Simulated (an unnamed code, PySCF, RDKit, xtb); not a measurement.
# Which structure has the formula CH2Cl2?, part 2 of 2

Task: start from the formula CH2Cl2, draw up candidate structures, narrow them down in stages, and characterise the one that lies lowest at 298.15 K.

xtb, the unnamed code and PySCF; isolated molecules. The steps go on from the part before.

## 13. Electronic excitations (TD-B3LYP/def2-SVPD)

An in-house driver calls PySCF's response routines at TD-B3LYP/def2-SVPD; it has no typed input.

Output:

```text
coarse grid: 5576 points
cycle   1  E = -959.3054055596  dE =  9.753e-02  |g| = 2.863e-01  |ddm| = 2.397e+00
cycle   2  E = -959.2680243283  dE =  3.738e-02  |g| = 4.869e-01  |ddm| = 8.660e-01
cycle   3  E = -959.3290815278  dE = -6.106e-02  |g| = 2.782e-02  |ddm| = 5.245e-01
cycle   4  E = -959.3292579935  dE = -1.765e-04  |g| = 1.229e-02  |ddm| = 5.528e-02
cycle   5  E = -959.3292968450  dE = -3.885e-05  |g| = 1.487e-03  |ddm| = 2.016e-02
cycle   6  E = -959.3292974111  dE = -5.661e-07  |g| = 4.172e-04  |ddm| = 3.257e-03
final grid: 45448 points
cycle   7  E = -959.4280471372  dE = -7.062e-06  |g| = 3.030e-03  |ddm| = 2.116e-02
cycle   8  E = -959.4280437953  dE =  3.342e-06  |g| = 4.664e-03  |ddm| = 7.647e-03
cycle   9  E = -959.4280493040  dE = -5.509e-06  |g| = 3.876e-04  |ddm| = 5.012e-03
cycle  10  E = -959.4280493471  dE = -4.308e-08  |g| = 4.374e-05  |ddm| = 5.998e-04
cycle  11  E = -959.4280493476  dE = -4.943e-10  |g| = 1.445e-05  |ddm| = 8.486e-05
converged SCF energy = -959.4280493476

Static polarisability (au): isotropic 44.156, principal 35.779 39.833 56.856

Singlet excitations
state   eV       nm        f      main configurations
  1   6.3927    193.9   0.00068   H->L 0.98
  2   6.7215    184.5   0.03051   H-1->L 0.94
  3   6.9409    178.6   0.00000   H-2->L 0.94
  4   7.0889    174.9   0.00332   H-3->L 0.96
  5   7.4765    165.8   0.00000   H->L+1 0.94
  6   7.6756    161.5   0.00422   H-1->L+1 0.95
  7   7.9693    155.6   0.02524   H->L+2 0.82, H-2->L+1 0.17
  8   8.0977    153.1   0.00061   H-2->L+1 0.82, H->L+2 0.16

Triplet excitations (Tamm-Dancoff, eV): 5.8550 5.9572 6.2784
```

The roots found:

| excited state | energy (eV) | strength |
| --- | --- | --- |
| 1 | 6.393 | 0.0007 |
| 2 | 6.721 | 0.0305 |
| 3 | 6.941 | 0.0000 |
| 4 | 7.089 | 0.0033 |
| 5 | 7.476 | 0.0000 |
| 6 | 7.676 | 0.0042 |
| 7 | 7.969 | 0.0252 |
| 8 | 8.098 | 0.0006 |

## 14. NMR shieldings (GIAO PBE0/pcSseg-1)

An in-house driver calls PySCF's response routines at GIAO PBE0/pcSseg-1; it has no typed input.

Output:

```text
coarse grid: 5576 points
cycle   1  E = -959.2579245100  dE =  1.300e-01  |g| = 3.306e-01  |ddm| = 1.891e+00
cycle   2  E = -959.2203141756  dE =  3.761e-02  |g| = 5.310e-01  |ddm| = 7.374e-01
cycle   3  E = -959.2888506669  dE = -6.854e-02  |g| = 2.575e-02  |ddm| = 4.100e-01
cycle   4  E = -959.2889985005  dE = -1.478e-04  |g| = 1.260e-02  |ddm| = 4.399e-02
cycle   5  E = -959.2890315653  dE = -3.306e-05  |g| = 1.134e-03  |ddm| = 1.252e-02
cycle   6  E = -959.2890318241  dE = -2.588e-07  |g| = 3.491e-04  |ddm| = 1.663e-03
final grid: 45448 points
cycle   7  E = -959.3048298723  dE = -1.523e-05  |g| = 4.968e-03  |ddm| = 1.025e-02
cycle   8  E = -959.3048270626  dE =  2.810e-06  |g| = 5.385e-03  |ddm| = 6.634e-03
cycle   9  E = -959.3048338600  dE = -6.797e-06  |g| = 1.289e-03  |ddm| = 4.425e-03
cycle  10  E = -959.3048342200  dE = -3.599e-07  |g| = 9.083e-05  |ddm| = 1.143e-03
cycle  11  E = -959.3048342219  dE = -1.972e-09  |g| = 1.536e-05  |ddm| = 1.160e-04
cycle  12  E = -959.3048342220  dE = -5.844e-11  |g| = 2.935e-06  |ddm| = 1.486e-05
converged SCF energy = -959.3048342220

GIAO shielding tensors (ppm)
atom      isotropic    diamagn.    paramagn.     s11        s22        s33       span
  0 C      107.876     244.628    -136.753     54.827    131.415    137.384     82.557
  1 Cl     721.554    1145.155    -423.601    429.507    688.327   1046.829    617.322
  2 Cl     721.552    1145.360    -423.808    429.503    688.323   1046.829    617.326
  3 H       25.675      27.324      -1.648     18.660     26.888     31.478     12.818
  4 H       25.675      26.779      -1.104     18.660     26.888     31.477     12.818
```

Isotropic shieldings, averaged over atoms that the bond graph makes equivalent (absolute, not shifts):

```csv
atoms,shielding (ppm)
C1,107.9
"Cl2, Cl3",721.6
"H4, H5",25.68
```

## 15. The cation at the same geometry (PBE0/def2-TZVPD)

Input file input.yaml:

```yaml
crystal:
  periodic: [false, false, false]
  atoms:
    - {symbol: C, position_ang: [-0.065463, 0.678158, -0.018395]}
    - {symbol: Cl, position_ang: [0.872337, 0.543519, 1.517405]}
    - {symbol: Cl, position_ang: [0.777324, -0.029251, -1.448628]}
    - {symbol: H, position_ang: [-1.017289, 0.138300, 0.116347]}
    - {symbol: H, position_ang: [-0.235801, 1.748695, -0.219670]}
basis:
  gaussian: {orbitals: def2-TZVPD}
total_charge: 1
magnetization: {spin_polarized: true, initial_magnetization: 1}
hamiltonian: {xc: {name: PBE0}}
```

The run is started by

```console
dft run input.yaml --threads 1 --pin off --max-ram 2610MiB --events-out events.jsonl --progress --plain --runs-dir runs
```

Output:

```text
Warning: RAYON_NUM_THREADS=1 ignored (pool sized by the plan → 1); use --threads N
[... 2 set-up lines as earlier in the session ...]
  parameter a = 0.25
  parameter kappa = 0.804
  parameter beta = 0.06672455060314922
  exchange = (1 - a)*pbe_x(kappa = kappa, mu = beta*pi^2/3) + a*exact_x
  correlation = pbe_c(beta = beta)
892 factors; their error is unknown
mean field evaluation 1: about -26091.3940 eV, gradient 3.0e1 eV
mean field evaluation 2: about -26086.3879 eV, gradient 4.1e1 eV
mean field evaluation 4: about -26095.3091 eV, gradient 9.7e-1 eV
mean field evaluation 8: about -26095.3641 eV, gradient 4.1e-2 eV
mean field evaluation 16: about -26095.3641 eV, gradient 6.8e-6 eV
mean field evaluation 32: about -26094.4401 eV, gradient 7.4e0 eV
mean field -26095.36411913 eV, -958.9869433048 hartree, gradient 9.8e-7 eV, S^2 0.753355; 4 other end points of the search recorded, 0 dependent functions left out
reference -26095.36415051 eV, -958.9869444582 hartree; 21, 20 occupied and 126, 127 virtual orbitals, 892 factors
Total energy: -26095.36415051 eV, -958.9869444582 hartree
```

Wall time 47 s (1 thread of AMD EPYC (Zen 3), shared host); peak memory 0.47 GiB.

Difference from the parent: 11.12 eV.

## 16. The anion at the same geometry (PBE0/def2-TZVPD)

input.yaml, as its differences from that of step 15:

```diff
@@ -9,5 +9,11 @@
 basis:
-  gaussian: {orbitals: def2-TZVPD}
-total_charge: 1
-magnetization: {spin_polarized: true, initial_magnetization: 1}
-hamiltonian: {xc: {name: PBE0}}
+  gaussian:
+    orbitals: def2-TZVPD
+total_charge: -1
+magnetization:
+  spin_polarized: true
+  initial_magnetization: 1
+hamiltonian:
+  xc: {name: PBE0}
+scf:
+  lower_state_search: "off"
```

The run is started by

```console
dft run input.yaml --threads 1 --pin off --max-ram 2610MiB --events-out events.jsonl --progress --plain --runs-dir runs
```

Output (excerpt; [...] marks lines left out):

```text
Warning: RAYON_NUM_THREADS=1 ignored (pool sized by the plan → 1); use --threads N
[... 2 set-up lines as earlier in the session ...]
[...]
892 factors; their error is unknown
[...]
a density is far from that of the atoms, so the factors are made again for it
968 factors; integrals over basis functions are off by at most 7.6e-4 eV
[...]
mean field -26105.65750449 eV, -959.3652182397 hartree, gradient 3.8e-6 eV, S^2 0.751711; 0 other end points of the search recorded, 0 dependent functions left out
reference -26105.65753358 eV, -959.3652193088 hartree; 22, 21 occupied and 125, 126 virtual orbitals, 968 factors
Total energy: -26105.65753358 eV, -959.3652193088 hartree
Checks for a lower state left out: stability, starts, cluster_reference, orbital_swaps, neighbouring_geometries, increment
```

Run time: 23 s. Hardware: 1 thread of AMD EPYC (Zen 3), shared host.

Parent less the species with the added electron: -0.83 eV. The extra electron isn't bound at this geometry, so the number measures the basis, not the molecule.

## 17. The triplet at the same geometry (PBE0/def2-TZVPD)

Input file input.yaml:

```yaml
crystal:
  periodic: [false, false, false]
  atoms:
    - symbol: C
      position_ang: [-0.065463, 0.678158, -0.018395]
    - symbol: Cl
      position_ang: [0.872337, 0.543519, 1.517405]
    - symbol: Cl
      position_ang: [0.777324, -0.029251, -1.448628]
    - symbol: H
      position_ang: [-1.017289, 0.138300, 0.116347]
    - symbol: H
      position_ang: [-0.235801, 1.748695, -0.219670]
basis:
  gaussian:
    orbitals: def2-TZVPD
hamiltonian:
  xc: pbe0
total_charge: 0
magnetization:
  spin_polarized: true
  initial_magnetization: 2
```

The run is started by

```console
dft run input.yaml --threads 1 --pin off --max-ram 2610MiB --events-out events.jsonl --progress --plain --runs-dir runs
```

Output (excerpt; [...] marks lines left out):

```text
Warning: RAYON_NUM_THREADS=1 ignored (pool sized by the plan → 1); use --threads N
[... 7 set-up lines as earlier in the session ...]
892 factors; their error is unknown
mean field evaluation 1: about -26097.3358 eV, gradient 2.6e1 eV
mean field evaluation 2: about -26094.2082 eV, gradient 3.4e1 eV
mean field evaluation 4: about -26100.3634 eV, gradient 1.0e0 eV
mean field evaluation 8: about -26100.4209 eV, gradient 3.9e-2 eV
mean field evaluation 16: about -26100.4209 eV, gradient 2.8e-5 eV
mean field evaluation 32: about -26100.4900 eV, gradient 1.2e-2 eV
mean field evaluation 64: about -26100.4809 eV, gradient 1.4e0 eV
mean field -26100.49565904 eV, -959.1755239184 hartree, gradient 8.7e-6 eV, S^2 2.006230; 6 other end points of the search recorded, 0 dependent functions left out
reference -26100.49570758 eV, -959.1755257021 hartree; 22, 20 occupied and 125, 127 virtual orbitals, 892 factors
Total energy: -26100.49570758 eV, -959.1755257021 hartree
```

It took 1.9 min on 1 thread of AMD EPYC (Zen 3), shared host; peak memory 0.46 GiB.

It lies 5.99 eV above the singlet.

## 18. Stability of the closed-shell solution (PBE0/def2-SVP)

Input file job.py:

```python
# ClCCl
from pyscf import gto, dft

system = gto.M(
    atom=[
    ('C', (-0.065463, 0.678158, -0.018395)),
    ('Cl', (0.872337, 0.543519, 1.517405)),
    ('Cl', (0.777324, -0.029251, -1.448628)),
    ('H', (-1.017289, 0.138300, 0.116347)),
    ('H', (-0.235801, 1.748695, -0.219670)),
],
    basis='def2-svp',
    verbose=3,
    max_memory=1860,
)

mf = dft.RKS(system, xc='pbe0')
mf = mf.density_fit(auxbasis='def2-universal-jkfit')
mf.max_cycle = 100
mf.grids.level = 3
mf.kernel()
if not mf.converged:
    mf = mf.newton().run(mf.mo_coeff, mf.mo_occ)

energy = mf.e_tot
print(f'total energy: {energy:.8f} hartree')
mo_i, mo_e, stable_i, stable_e = mf.stability(internal=True, external=True, return_status=True)
print('stable: internal', stable_i, 'external', stable_e)
```

The run is started by

```console
OMP_NUM_THREADS=1 python job.py
```

Output:

```text
converged SCF energy = -959.028230949029
total energy: -959.02823095 hartree
<class 'pyscf.df.df_jk.DFRKS'> wavefunction is stable in the internal stability analysis
<class 'pyscf.df.df_jk.DFRKS'> wavefunction is stable in the real -> complex stability analysis
<class 'pyscf.df.df_jk.DFRKS'> wavefunction is stable in the RHF/RKS -> UHF/UKS stability analysis
stable: internal True external True
```

## 19. Summary of results

What follows sums up all 2 parts.

| quantity | value |
| --- | --- |
| lowest structure found | ClCCl, singlet, C2v |
| funnel | 7 starts, 5 minima at GFN2-xTB, 5 screening runs, 3 relaxed, 1 ranked |
| harmonic wavenumbers, lowest and highest (BLYP-D3(BJ)/def2-SVP) | 266 and 3112 cm⁻¹ |
| rotational constants, same geometry | 1.061, 0.1031, 0.09572 cm⁻¹ |
| dipole moment (PBE0/def2-TZVPD) | 1.69 D |
| HOMO energy (PBE0/def2-TZVPD) | -8.80 eV |
| LUMO energy (PBE0/def2-TZVPD) | -0.75 eV |
| HOMO–LUMO gap (PBE0/def2-TZVPD) | 8.05 eV |
| lowest excitation (TD-B3LYP/def2-SVPD) | 6.39 eV (f = 0.001) |
| strongest of the states computed, same level | 6.72 eV (f = 0.031) |
| lowest triplet excitation, same level, Tamm-Dancoff | 5.86 eV |
| vertical ionisation energy | 11.12 eV |
| vertical electron affinity | -0.83 eV (unbound: the value depends on the basis) |
| vertical triplet less singlet | +5.99 eV |

**Reading.** `ClCCl` comes out lowest. Only this structure reached the final ranking, so no rival was compared at the last level. A measured ionisation energy is 11.32 eV (a printed reference work, data compilation). The calculated vertical ionisation energy of 11.12 eV is off by -0.20 eV. Unless marked vertical, the measured value is likely adiabatic, which lies below the vertical one, so the like-for-like miss differs. The search is not exhaustive (a finite list of starts, one conformer a finalist), so a lower isomer can't be ruled out.
